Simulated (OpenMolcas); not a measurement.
# MoF6 (molybdenum hexafluoride): SVWN5/def2-SVPD (RICD fitting, core potential), part 2 of 2

OpenMolcas 26.06.

### Step 3. The doublet anion at the same level

job.inp reads:

```
&gateway
  baslib
  $CurrDir
  coord
  7
  angstrom
  F       -0.884240      -0.039360       1.493290
  Mo       0.000210      -0.000270      -0.000380
  F        1.355700      -0.751600       0.782620
  F       -0.627890      -1.565450      -0.414620
  F       -1.356700       0.751510      -0.780870
  F        0.627970       1.565350       0.414200
  F        0.884940       0.039810      -1.494230
  basis
  def2-SVPD
  group
  NoSym
  ricd

&seward

&scf
  uhf
  charge
  -1
  spin
  2
  ksdft
  SVWN5
  prorbitals
  1 1
```

The basis set def2-SVPD is read from a file made from the Basis Set Exchange's data (not shown).

Started as:

```console
export MOLCAS_MEM=1860
pymolcas job.inp > job.log
```

Output:

```text
--- Start Module: gateway ---

                                              &GATEWAY

                       available to each process: 1.9 GB of memory, 1 thread

 Basis Set     1 Label: F.DEF2-SVPD
 Basis set is read from library:.
 basistype.tbl is not found

 Basis Set     2 Label: MO.DEF2-SVPD
 Basis set is read from library:.
 basistype.tbl is not found

 Basis Set     3 Label: F.DEF2-SVPD
 Basis set is read from library:.
 basistype.tbl is not found

++    Symmetry information:
      ---------------------

                    Character Table for C1

                             E
                    a        1  x, y, xy, Rz, z, xz, Ry, yz, Rx, I
--

++    Basis set information:
      ----------------------

      Basis set label: F.DEF2-SVPD.........

      Electronic valence basis set:
      ------------------
      Associated Effective Charge   9.000000 au
      Associated Actual Charge      9.000000 au
      Nuclear Model: Point charge

      Shell  nPrim  nBasis  Cartesian Spherical Contaminant
         s       8       4        X
         p       5       3        X
         d       2       2                 X

      Basis set label: MO.DEF2-SVPD....ECP.....

      Electronic valence basis set:
      ------------------
      Associated Effective Charge  14.000000 au
      Associated Actual Charge     42.000000 au
      Nuclear Model: Point charge

      Shell  nPrim  nBasis  Cartesian Spherical Contaminant
         s       7       5        X
         p       7       4        X
         d       5       2                 X
         f       1       1                 X

      Pseudo Potential specification:
      =======================================

      Number of Core Electrons:  28

      Potential  nTerms
           H       2
         s-H       4
         p-H       4
         d-H       4

      Effective Core Potential specification:
      =======================================

      Basis set label: F.DEF2-SVPD.........

      Electronic valence basis set:
      ------------------
      Associated Effective Charge   9.000000 au
      Associated Actual Charge      9.000000 au
      Nuclear Model: Point charge

      Shell  nPrim  nBasis  Cartesian Spherical Contaminant
         s       8       4        X
         p       5       3        X
         d       2       2                 X
--

++    Molecular structure info:
      -------------------------

                    ************************************************
                    **** Cartesian Coordinates / bohr, angstrom ****
                    ************************************************

     Center  Label                x              y              z                     x              y              z
        1      F1              -1.670971      -0.074380       2.821909             -0.884240      -0.039360       1.493290
        2      MO2              0.000397      -0.000510      -0.000718              0.000210      -0.000270      -0.000380
        3      F3               2.561902      -1.420318       1.478937              1.355700      -0.751600       0.782620
        4      F4              -1.186540      -2.958272      -0.783518             -0.627890      -1.565450      -0.414620
        5      F5              -2.563791       1.420148      -1.475630             -1.356700       0.751510      -0.780870
        6      F6               1.186691       2.958083       0.782725              0.627970       1.565350       0.414200
        7      F7               1.672294       0.075230      -2.823685              0.884940       0.039810      -1.494230

                    ***************************************
                    *    InterNuclear Distances / bohr    *
                    ***************************************

               1 F1            2 MO2           3 F3            4 F4            5 F5            6 F6
    1 F1       0.000000
    2 MO2      3.281182        0.000000
    3 F3       4.640295        3.281241        0.000000
    4 F4       4.642264        3.281760        4.640563        0.000000
    5 F5       4.636765        3.281569        6.562808        4.641810        0.000000
    6 F6       4.639002        3.282430        4.641800        6.564190        4.640208        0.000000
    7 F7       6.562968        3.281786        4.641188        4.640835        4.644403        4.642504

               7 F7
    7 F7       0.000000

                    *******************************************
                    *    InterNuclear Distances / angstrom    *
                    *******************************************

               1 F1            2 MO2           3 F3            4 F4            5 F5            6 F6
    1 F1       0.000000
    2 MO2      1.736327        0.000000
    3 F3       2.455538        1.736358        0.000000
    4 F4       2.456580        1.736633        2.455680        0.000000
    5 F5       2.453670        1.736532        3.472888        2.456340        0.000000
    6 F6       2.454854        1.736987        2.456335        3.473620        2.455492        0.000000
    7 F7       3.472973        1.736647        2.456011        2.455824        2.457712        2.456707

               7 F7
    7 F7       0.000000
--

            Nuclear Potential Energy            476.83406460 au

--- Stop Module: gateway /rc=_RC_ALL_IS_WELL_ ---

--- Start Module: seward ---

                                              &SEWARD

                       available to each process: 1.9 GB of memory, 1 thread

[... 48 lines left out ...]
      Nuclear repulsion energy =  476.83406460
[... 68 lines left out ...]
++ Convergence information
                               UHF SVWN5      iterations: Energy and convergence statistics
[... 48 lines left out ...]
       Convergence after  49 Iterations
[... 3 lines left out ...]
 *                                             SCF/KS-DFT Program, Final results                                             *
 *                                                       Final Results                                                       *
[... 94 lines left out ...]
      Mulliken charges per centre and basis function type
      ---------------------------------------------------

                            F1                      MO2                     F3                      F4                      F5                      F6
                     alpha        beta       alpha        beta       alpha        beta       alpha        beta       alpha        beta       alpha        beta
      1s           2.0128      2.0144      0.9095      0.8958      2.0128      2.0145      2.0128      2.0144      2.0128      2.0144      2.0128      2.0144
      2px          0.9268      0.9290      0.9867      0.9807      0.9188      0.9170      0.9290      0.9340      0.9189      0.9171      0.9290      0.9341
      2pz          0.9116      0.9173      0.9881      0.9854      0.9276      0.9322      0.9917      0.9354      0.9275      0.9321      0.9916      0.9354
[... 16 lines of this table left out ...]
      Charge           -0.6348                  2.8533                 -0.6260                 -0.6656                 -0.6260                 -0.6657

                            F7
                     alpha        beta
      1s           2.0129      2.0145
      2px          0.9268      0.9290
      2pz          0.9117      0.9174
[... 13 lines of this table left out ...]
      Total        4.8294      4.8058
      Total              9.6352

      Charge           -0.6352

      Total electronic charge=   69.000000

      Total            charge=   -1.000000
--

++    Molecular orbitals:
      -------------------

      Title: Natural orbitals

      Molecular orbitals for symmetry species 1: a

          Orbital            1         2         3         4         5         6         7         8         9        10
          Energy          -23.9051  -23.9042  -23.9030  -23.9013  -23.8996  -23.8988   -0.1605   -1.2893   -1.2961   -1.8510
          Occ. No.          2.0000    2.0000    2.0000    2.0000    2.0000    2.0000    2.0000    2.0000    2.0000    2.0000

          Orbital           11        12        13        14        15        16        17        18        19        20
          Energy           -0.6315   -0.5859   -0.8024   -0.8457   -0.8477   -0.4731   -0.5022   -1.1048   -0.1942   -0.2468
          Occ. No.          2.0000    2.0000    2.0000    2.0000    2.0000    2.0000    2.0000    2.0000    2.0000    2.0000

          Orbital           21        22        23        24        25        26        27        28        29        30
          Energy           -0.2433   -0.1649   -0.1622   -0.2975   -0.1903   -0.1921   -0.2406   -0.3862   -0.3983   -1.2301
          Occ. No.          2.0000    2.0000    2.0000    2.0000    2.0000    2.0000    2.0000    2.0000    2.0000    2.0000

          Orbital           31        32        33        34        35        36        37        38        39        40
          Energy           -0.3378   -0.3379   -0.2907   -0.2904    0.0928    0.0921    0.0926    0.3222    0.3222    1.5797
          Occ. No.          2.0000    2.0000    1.9999    1.9999    1.0000    0.0001    0.0001    0.0000    0.0000    0.0000

          Orbital           41        42        43        44        45        46        47        48        49        50
          Energy            0.8317    0.7589    0.9286    1.0276    1.0384    0.6174    0.8287    0.8330    0.9193    0.9278
          Occ. No.          0.0000    0.0000    0.0000    0.0000    0.0000    0.0000    0.0000    0.0000    0.0000    0.0000

          Orbital           51        52        53        54        55        56        57        58        59        60
          Energy            1.3994    1.7918    1.3294    1.2987    1.8347    1.8416    2.0049    2.0806    2.0979    1.8163
          Occ. No.          0.0000    0.0000    0.0000    0.0000    0.0000    0.0000    0.0000    0.0000    0.0000    0.0000

          Orbital           61        62        63        64        65        66        67        68        69        70
          Energy            2.0781    2.1540    1.1314    1.9714    2.0197    1.9869    2.0182    2.0227    1.9570    1.5844
          Occ. No.          0.0000    0.0000    0.0000    0.0000    0.0000    0.0000    0.0000    0.0000    0.0000    0.0000

          Orbital           71        72        73        74        75        76        77        78        79        80
          Energy            0.4704    0.8990    0.4654    1.9542    2.3254    0.8366    0.6766    1.9873    2.7297    0.5043
          Occ. No.          0.0000    0.0000    0.0000    0.0000    0.0000    0.0000    0.0000    0.0000    0.0000    0.0000

          Orbital           81        82        83        84        85        86        87        88        89        90
          Energy            2.6118    0.4062    0.4811    1.4836    0.5848    1.3971    0.4923    1.0045    2.6013    1.8514
          Occ. No.          0.0000    0.0000    0.0000    0.0000    0.0000    0.0000    0.0000    0.0000    0.0000    0.0000

          Orbital           91        92        93        94        95        96        97        98        99       100
          Energy            0.8312    0.7255    1.1766    0.7554    0.6035    1.0324    1.1738    2.4891    3.3854    1.5150
          Occ. No.          0.0000    0.0000    0.0000    0.0000    0.0000    0.0000    0.0000    0.0000    0.0000    0.0000

          Orbital          101       102       103       104       105       106       107       108       109       110
          Energy            1.1584    0.4200    0.8292    1.1039    0.3825    3.4199    1.5532    3.2815    0.7917    0.8226
          Occ. No.          0.0000    0.0000    0.0000    0.0000    0.0000    0.0000    0.0000    0.0000    0.0000    0.0000

          Orbital          111       112       113       114       115       116       117       118       119       120
          Energy            2.0035    0.9679    2.8836    0.4972    2.0451    3.3241    0.8784    0.4190    0.8652    2.6596
          Occ. No.          0.0000    0.0000    0.0000    0.0000    0.0000    0.0000    0.0000    0.0000    0.0000    0.0000

          Orbital          121       122       123       124       125       126       127       128       129
          Energy            0.5122    1.8171    3.4045    1.8184    0.9277    3.2872    3.3220    1.0688    3.4483
          Occ. No.          0.0000    0.0000    0.0000    0.0000    0.0000    0.0000    0.0000    0.0000    0.0000

--

++    Molecular properties:
      ---------------------

      Charge (e):
                      =   -1.0000
      Dipole Moment (debye):
      Origin of the operator (angstrom)=    0.0001   -0.0001   -0.0001
                   X=  1.3143E-03               Y= -4.4567E-03               Z= -2.9609E-03           Total=  5.5097E-03
      Center of Charge (angstrom)
                     X=   -0.00019633               Y=    0.00082642               Z=    0.00047584
      Quadrupole Moment (debye*angstrom):
      Origin of the operator (angstrom)=    0.0001   -0.0001   -0.0001
                  XX= -6.0238E+01              XY= -5.6389E-01              XZ= -1.8592E-01              YY= -6.2278E+01
                  YZ= -1.9514E-01              ZZ= -6.1440E+01
      In traceless form (debye*angstrom)
                  XX=  1.6213E+00              XY= -8.4583E-01              XZ= -2.7888E-01              YY= -1.4392E+00
                  YZ= -2.9271E-01              ZZ= -1.8208E-01
--

--- Stop Module: scf /rc=_RC_ALL_IS_WELL_ ---
--- Module scf spent 55 seconds ---

.##################.
.# Happy landing! #.
.##################.

    Timing: Wall=59.86 User=55.12 System=4.70
```

Wall time 60 s (1 thread of Arm Neoverse V1, shared host); peak memory 0.26 GiB.

### Step 4. Summary of results

The summary covers parts 1 to 2.

At SVWN5/def2-SVPD (RICD fitting, core potential):

```
                                         quantity          value
                       singlet MoF6: total energy  -663.18508 Eh
                      singlet MoF6: dipole moment         0.01 D
                        singlet MoF6: HOMO energy      -10.95 eV
                        singlet MoF6: LUMO energy       -5.40 eV
                      singlet MoF6: HOMO–LUMO gap        5.55 eV
                      doublet anion: total energy  -663.24634 Eh
doublet anion: HOMO energy (highest over α and β)        1.92 eV
 doublet anion: LUMO energy (lowest over α and β)        1.92 eV
                              doublet anion: ⟨S²⟩          0.751
vertical electron affinity (to the doublet anion)       1.667 eV
```

At fixed nuclei the extra electron is bound by 1.67 eV (161 kJ/mol). The HOMO (doublet anion) lies at positive energy, 1.92 eV, as semi-local functionals often give for anions; only total energies tell whether the electron is bound.
